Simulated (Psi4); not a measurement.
**C3H9N (SMILES CN(C)C): a chain of runs**

Aim: a series of 10 runs (PBE-D4/def2-SVP, PBE0-D4/def2-TZVP, PBE-D4/def2-TZVPP, r2SCAN-D4/def2-TZVPP, B3LYP-D4/def2-TZVPP, PBE0-D4/def2-TZVPP, wB97M-V/def2-TZVPP, CCSD(T)/def2-TZVPP, and more) of C3H9N. 

The calculation is run with Psi4 1.11.

**What is known from experiment.**

Trimethylamine, N(CH₃)₃: measured properties of the free molecule

In trimethylamine three methyl groups are joined to nitrogen by single bonds in a pyramid, with a lone pair at the apex. All the values below are compiled ones from reference works. For the skeleton, a C–N length of 1.47 Å and a C–N–C angle of 109° are given [6]; both are old, rounded values, and later work gives a slightly shorter bond and an angle of about 111°, so they are no test of a computed geometry.

The pyramid leaves a small total dipole moment, 0.612 D [2]. The first electron is removed from the lone pair, with an adiabatic ionization energy of 7.82 eV and a vertical one of 8.53 eV [1]. The difference of 0.71 eV reflects the flattening of the pyramid in the cation, so a calculation at the fixed neutral geometry belongs beside the vertical value only.

The methyl protons give an NMR shift of 2.1 ppm [5], suited to a coarse comparison.

For the gas at 298.15 K, the formation enthalpy from the elements is −5.81 kcal/mol and the standard entropy 68.6 cal/(mol K) [3]. Combustion of the gas to CO₂, N₂ and liquid water has an enthalpy of −2443.1 kJ/mol [4]. With the usual formation enthalpies of CO₂ and water, this leads to a formation enthalpy less negative than the listed one, which is an older value, by about 0.6 kJ/mol.

Sources

[1] a printed reference work, on ionization energies and electron affinities of organic molecules
[2] a printed reference work, on electric dipole moments of carbon-containing molecules
[3] a printed reference work, on physical properties and handling of methylamines
[4] a printed reference work, on combustion and vaporisation enthalpies of simple compounds
[5] a printed reference work, on proton NMR shifts, units and azeotrope tables
[6] a printed reference work, on structures of covalent nitrogen compounds and metal amides

This is context; the session makes no direct comparison.

## Step 1: Starting point

C3H9N: 13 atoms, total charge 0, spin state singlet. As SMILES, `CN(C)C`. The coordinates come from a GFN2-xTB, rattled relaxation. The run starts from this shape.

Bond lengths: C1–N2 1.425 Å, N2–C3 1.389 Å, N2–C4 1.374 Å, C1–H5 1.117 Å, C1–H6 1.152 Å, C1–H7 1.052 Å, C3–H8 1.028 Å, C3–H9 1.204 Å, C3–H10 1.069 Å, C4–H11 1.038 Å, C4–H12 1.159 Å, C4–H13 1.144 Å. Some angles: C1–N2–C3 110.7°, C1–N2–C4 110.2°, C3–N2–C4 116.0°, N2–C1–H5 111.3°, N2–C1–H6 112.6°, N2–C1–H7 117.2°, N2–C3–H8 115.1°, N2–C3–H9 110.8°, N2–C3–H10 113.6°, N2–C4–H11 115.6°.

## Step 2: A geometry optimisation at PBE-D4/def2-SVP (density fitting) (run 1)

File calc.dat:

```
memory 5.5 GB

molecule {
  0 1
  C     -0.485912     0.994677    -0.754135
  N     -0.412846    -0.051719     0.209973
  C      0.445369     0.293661     1.245730
  C     -0.155488    -1.250290    -0.409702
  H     -1.281024     0.793411    -1.512266
  H     -0.826488     1.994994    -0.296270
  H      0.366237     1.160164    -1.348896
  H      0.271852     1.216126     1.665880
  H      1.572679     0.422516     0.842758
  H      0.609040    -0.496868     1.946476
  H     -0.853886    -1.548410    -1.118042
  H     -0.117774    -2.112854     0.363273
  H      0.865553    -1.386889    -0.908130
  symmetry c1
}

set {
  basis                   def2-SVP
  reference               rks
  scf_type                df
  geom_maxiter            60
  max_force_g_convergence 0.0005
}

energy_value, wavefunction = opt("pbe-d4", return_wfn=True)
```

Command:

```sh
$ psi4 -n 2 calc.dat calc.out
```

calc.out:

```text
[...]
  Running in c1 symmetry.
[...]
  Nuclear repulsion =  141.518012768844471
[...]
  Multiplicity = 1
[...]
  Nalpha       = 17
  Nbeta        = 17
[...]
    Number of basis functions: 101
[...]
   @DF-RKS iter   1:  -173.50542294646888    2.78449e-01   9.98958e-03 DIIS/ADIIS
[...]
   @DF-RKS iter   7:  -174.10569413498186   -2.75691e-12   8.85985e-09 DIIS
[...]
  @DF-RKS Final Energy:  -174.10569413498186
   => Energetics <=
    Nuclear Repulsion Energy =            137.8349534594873944
    One-Electron Energy =                -506.3939390393454119
    Two-Electron Energy =                 220.6830655197048259
    DFT Exchange-Correlation Energy =     -26.2220913582872157
    Empirical Dispersion Energy =          -0.0076827165414397
    VV10 Nonlocal Energy =                  0.0000000000000000
    Total Energy =                       -174.1056941349818601
[...]
 Multipole Moments:
 ------------------------------------------------------------------------------------
     Multipole            Electronic (a.u.)      Nuclear  (a.u.)        Total (a.u.)
 ------------------------------------------------------------------------------------
 L = 1.  Multiply by 2.5417464519 to convert [e a0] to [Debye]
 Dipole X            :         -1.2743063            1.3888651            0.1145588
 Dipole Y            :         -0.1143247            0.1254600            0.0111353
 Dipole Z            :          0.6354330           -0.6919060           -0.0564729
 Magnitude           :                                                    0.1282065
[...]
```

On the terminal:

```text
Optimizer: Optimization complete!
```

Run time: 26 s. Hardware: 2 threads of AMD EPYC 9R45 (Zen 5), shared host; peak memory 1.1 GiB.

Steps, from the record of the run:

| step | energy from the first frame kept (eV) | largest force (eV/Å) |
| --- | --- | --- |
| 0 | 0.0000 | 4.9580 |
| 1 | -0.7099 | 1.8506 |
| 2 | -0.8015 | 0.3307 |
| 3 | -0.8058 | 0.1046 |
| 4 | -0.8062 | 0.0336 |

After the run. Bond lengths: C1–N2 1.448 Å, N2–C3 1.448 Å, N2–C4 1.447 Å, C1–H5 1.110 Å, C1–H6 1.110 Å, C1–H7 1.126 Å, C3–H8 1.110 Å, C3–H9 1.126 Å, C3–H10 1.110 Å, C4–H11 1.110 Å, C4–H12 1.110 Å, C4–H13 1.126 Å. Some angles: C1–N2–C3 112.5°, C1–N2–C4 112.5°, C3–N2–C4 112.5°, N2–C1–H5 110.2°, N2–C1–H6 110.2°, N2–C1–H7 113.6°, N2–C3–H8 110.2°, N2–C3–H9 113.6°, N2–C3–H10 110.2°, N2–C4–H11 110.2°.

## Step 3: A structure relaxation at PBE0-D4/def2-TZVP (density fitting) (run 2)

File job.inp:

```
memory 5500 MB

molecule mol {
  0 1
  C     -0.548536     1.024168    -0.779445
  N     -0.417399    -0.030396     0.204712
  C      0.526966     0.302575     1.250804
  C     -0.146332    -1.318386    -0.397538
  H     -1.342317     0.767820    -1.511376
  H     -0.836069     1.975329    -0.285289
  H      0.396210     1.218442    -1.360672
  H      0.233729     1.253025     1.743342
  H      1.583995     0.425286     0.882254
  H      0.535220    -0.491351     2.026284
  H     -0.939950    -1.573596    -1.130461
  H     -0.135786    -2.110398     0.379878
  H      0.839494    -1.365111    -0.939970
  symmetry c1
}

set basis def2-TZVP
set scf_type df
set geom_maxiter 50
set max_force_g_convergence 0.0002

E, wfn = optimize("pbe0-d4", return_wfn=True)
```

Command:

```sh
$ psi4 -n 2 job.inp job.out
```

job.out:

```text
[...]
  Running in c1 symmetry.
[...]
  Nuclear repulsion =  137.834945611445704
[...]
  Multiplicity = 1
[...]
  Nalpha       = 17
  Nbeta        = 17
[...]
    Number of basis functions: 178
[...]
   @DF-RKS iter   1:  -173.89321542296832   -1.58761e-01   5.12880e-03 DIIS/ADIIS
[...]
   @DF-RKS iter   6:  -174.32549056344990   -1.02403e-10   5.44362e-09 DIIS
[...]
  @DF-RKS Final Energy:  -174.32549056344990
   => Energetics <=
    Nuclear Repulsion Energy =            139.2940475761434698
    One-Electron Energy =                -509.5653102482801842
    Two-Electron Energy =                 215.9839691846070764
    DFT Exchange-Correlation Energy =     -20.0317821611630293
    Empirical Dispersion Energy =          -0.0064149147572587
    VV10 Nonlocal Energy =                  0.0000000000000000
    Total Energy =                       -174.3254905634499039
[...]
 Multipole Moments:
 ------------------------------------------------------------------------------------
     Multipole            Electronic (a.u.)      Nuclear  (a.u.)        Total (a.u.)
 ------------------------------------------------------------------------------------
 L = 1.  Multiply by 2.5417464519 to convert [e a0] to [Debye]
 Dipole X            :         -1.2957490            1.4675734            0.1718244
 Dipole Y            :         -0.1174806            0.1330851            0.0156045
 Dipole Z            :          0.6454754           -0.7310727           -0.0855974
 Magnitude           :                                                    0.1925981
[...]
```

Standard output:

```text
Optimizer: Optimization complete!
```

Wall time 36 s (2 threads of AMD EPYC 9R45 (Zen 5), shared host); peak memory 1.7 GiB.

The path in brief:

| step | energy from the first frame kept (eV) | largest force (eV/Å) |
| --- | --- | --- |
| 0 | 0.0000 | 0.5794 |
| 1 | -0.0560 | 0.1615 |
| 2 | -0.0570 | 0.0696 |
| 3 | -0.0570 | 0.0127 |

After the run. Bond lengths: C1–N2 1.442 Å, N2–C3 1.442 Å, N2–C4 1.442 Å, C1–H5 1.092 Å, C1–H6 1.092 Å, C1–H7 1.107 Å, C3–H8 1.092 Å, C3–H9 1.107 Å, C3–H10 1.092 Å, C4–H11 1.092 Å, C4–H12 1.092 Å, C4–H13 1.107 Å. Some angles: C1–N2–C3 111.5°, C1–N2–C4 111.5°, C3–N2–C4 111.5°, N2–C1–H5 110.0°, N2–C1–H6 110.0°, N2–C1–H7 112.8°, N2–C3–H8 110.0°, N2–C3–H9 112.8°, N2–C3–H10 110.0°, N2–C4–H11 110.0°.

Runs 3 to 9 aren't shown in full; the table further down has their settings and results.

## Step 4: The energy at MP2/def2-QZVPP (density fitting, density fitting for correlation) (run 10)

File job.dat:

```
memory 5.5 GB

molecule {
  C     -1.01880994     1.91671519    -1.46083955
  N     -0.82297762    -0.06001392     0.40380991
  C      0.99430019     0.56650588     2.33448829
  C     -0.26617548    -2.46571465    -0.74731109
  H     -2.48076821     1.44331423    -2.83919256
  H     -1.54576384     3.69356798    -0.55177168
  H      0.76800926     2.23114483    -2.50060088
  H      0.46951568     2.34227963     3.24689530
  H      2.93477113     0.77758640     1.58433315
  H      1.02811684    -0.91005998     3.77666868
  H     -1.72753093    -2.94308025    -2.12492900
  H     -0.23376668    -3.94520958     0.69191377
  H      1.57813485    -2.48625030    -1.73262185
  units bohr
  symmetry c1
}

set {
  reference       rhf
  scf_type        df
  num_frozen_docc 4
}

energy_value, wavefunction = energy("mp2/def2-QZVPP", return_wfn=True)
print_variables()
```

Command:

```sh
$ psi4 job.dat job.out -n 2
```

job.out:

```text
[...]
  Running in c1 symmetry.
[...]
  Nuclear repulsion =  139.294042256917379
[...]
  Multiplicity = 1
[...]
  Nalpha       = 17
  Nbeta        = 17
[...]
    Number of basis functions: 498
[...]
   @DF-RHF iter   1:  -173.17781857720371   -2.57248e-01   1.03593e-03 DIIS/ADIIS
[...]
   @DF-RHF iter  10:  -173.34732727420771   -5.90035e-11   2.70374e-09 DIIS
[...]
    Orbital Energies [Eh]
    ---------------------
    Doubly Occupied:
       1A    -15.542206     2A    -11.238304     3A    -11.238302
       4A    -11.238278     5A     -1.230477     6A     -0.950125
       7A     -0.950119     8A     -0.804759     9A     -0.643626
      10A     -0.631415    11A     -0.631408    12A     -0.541890
      13A     -0.541881    14A     -0.514989    15A     -0.502064
      16A     -0.502057    17A     -0.352833
[...]
  @DF-RHF Final Energy:  -173.34732727420771
   => Energetics <=
    Nuclear Repulsion Energy =            139.2940422569173791
    One-Electron Energy =                -509.1732737196841754
    Two-Electron Energy =                 196.5319041885591105
    Total Energy =                       -173.3473272742077143
[...]
 Multipole Moments:
 ------------------------------------------------------------------------------------
     Multipole            Electronic (a.u.)      Nuclear  (a.u.)        Total (a.u.)
 ------------------------------------------------------------------------------------
 L = 1.  Multiply by 2.5417464519 to convert [e a0] to [Debye]
 Dipole X            :         -1.2374755            1.4675734            0.2300979
 Dipole Y            :         -0.1122117            0.1330855            0.0208738
 Dipole Z            :          0.6164231           -0.7310740           -0.1146510
 Magnitude           :                                                    0.2579256
[...]
```

Wall time 8.4 s (2 threads of AMD EPYC 9R45 (Zen 5), shared host); peak memory 2.4 GiB.

## Step 5: The series

| run | level | geom maxiter | max force g convergence | energy (Eh) | dipole moment (D) | HOMO energy (eV) | LUMO energy (eV) | wall time |
| --- | --- | --- | --- | --- | --- | --- | --- | --- |
| 1 | PBE-D4/def2-SVP (density fitting) | 60 | 0.0005 | -174.105694 | 0.33 | -4.56 | 0.84 | 26 s |
| 2 | PBE0-D4/def2-TZVP (density fitting) | 50 | 0.0002 | -174.325491 | 0.49 | -6.14 | 1.18 | 36 s |
| 3 | PBE0-D4/def2-TZVP (density fitting) | – | – | -174.325491 | 0.49 | – | – | 13 min |
| 4 | PBE-D4/def2-TZVPP (density fitting) | – | – | -174.301697 | 0.38 | -4.79 | 0.40 | 30 s |
| 5 | r2SCAN-D4/def2-TZVPP (density fitting) | – | – | -174.427816 | 0.42 | -5.03 | 1.11 | 53 s |
| 6 | B3LYP-D4/def2-TZVPP (density fitting) | – | – | -174.559821 | 0.46 | -5.95 | 0.86 | 27 s |
| 7 | PBE0-D4/def2-TZVPP (density fitting) | – | – | -174.328521 | 0.49 | -6.14 | 1.20 | 28 s |
| 8 | wB97M-V/def2-TZVPP (density fitting) | – | – | -174.435125 | 0.52 | -8.55 | 2.62 | 59 s |
| 9 | CCSD(T)/def2-TZVPP (density fitting, density fitting for correlation) | – | – | -174.165216 | – | -9.59 | 3.73 | 10 min |
| 10 | MP2/def2-QZVPP (density fitting, density fitting for correlation) | – | – | -174.146536 | – | -9.60 | 2.80 | 8.4 s |

## Step 6: Outcome

| quantity | value |
| --- | --- |
| run 10, MP2/def2-QZVPP: total energy | -174.14654 Eh |
| run 10, MP2/def2-QZVPP: HOMO energy (Hartree–Fock orbitals) | -9.60 eV |
| run 10, MP2/def2-QZVPP: LUMO energy (Hartree–Fock orbitals) | 2.80 eV |
| run 10, MP2/def2-QZVPP: HOMO–LUMO gap (Hartree–Fock orbitals) | 12.40 eV |
| run 10, MP2/def2-QZVPP: correlation energy (4 core orbitals frozen) | -799.2 mEh |

Over runs 3, 4, 5, 6, 7, 8 the dipole moment (its size) runs from 0.38 D (PBE-D4/def2-TZVPP) to 0.52 D (wB97M-V/def2-TZVPP). Over runs 4, 5, 6, 7, 8 the HOMO–LUMO gap runs from 5.19 eV (PBE-D4/def2-TZVPP) to 11.16 eV (wB97M-V/def2-TZVPP). Totals of different functionals can't be ranked against each other. All runs together took 28 min, the longest 13 min.
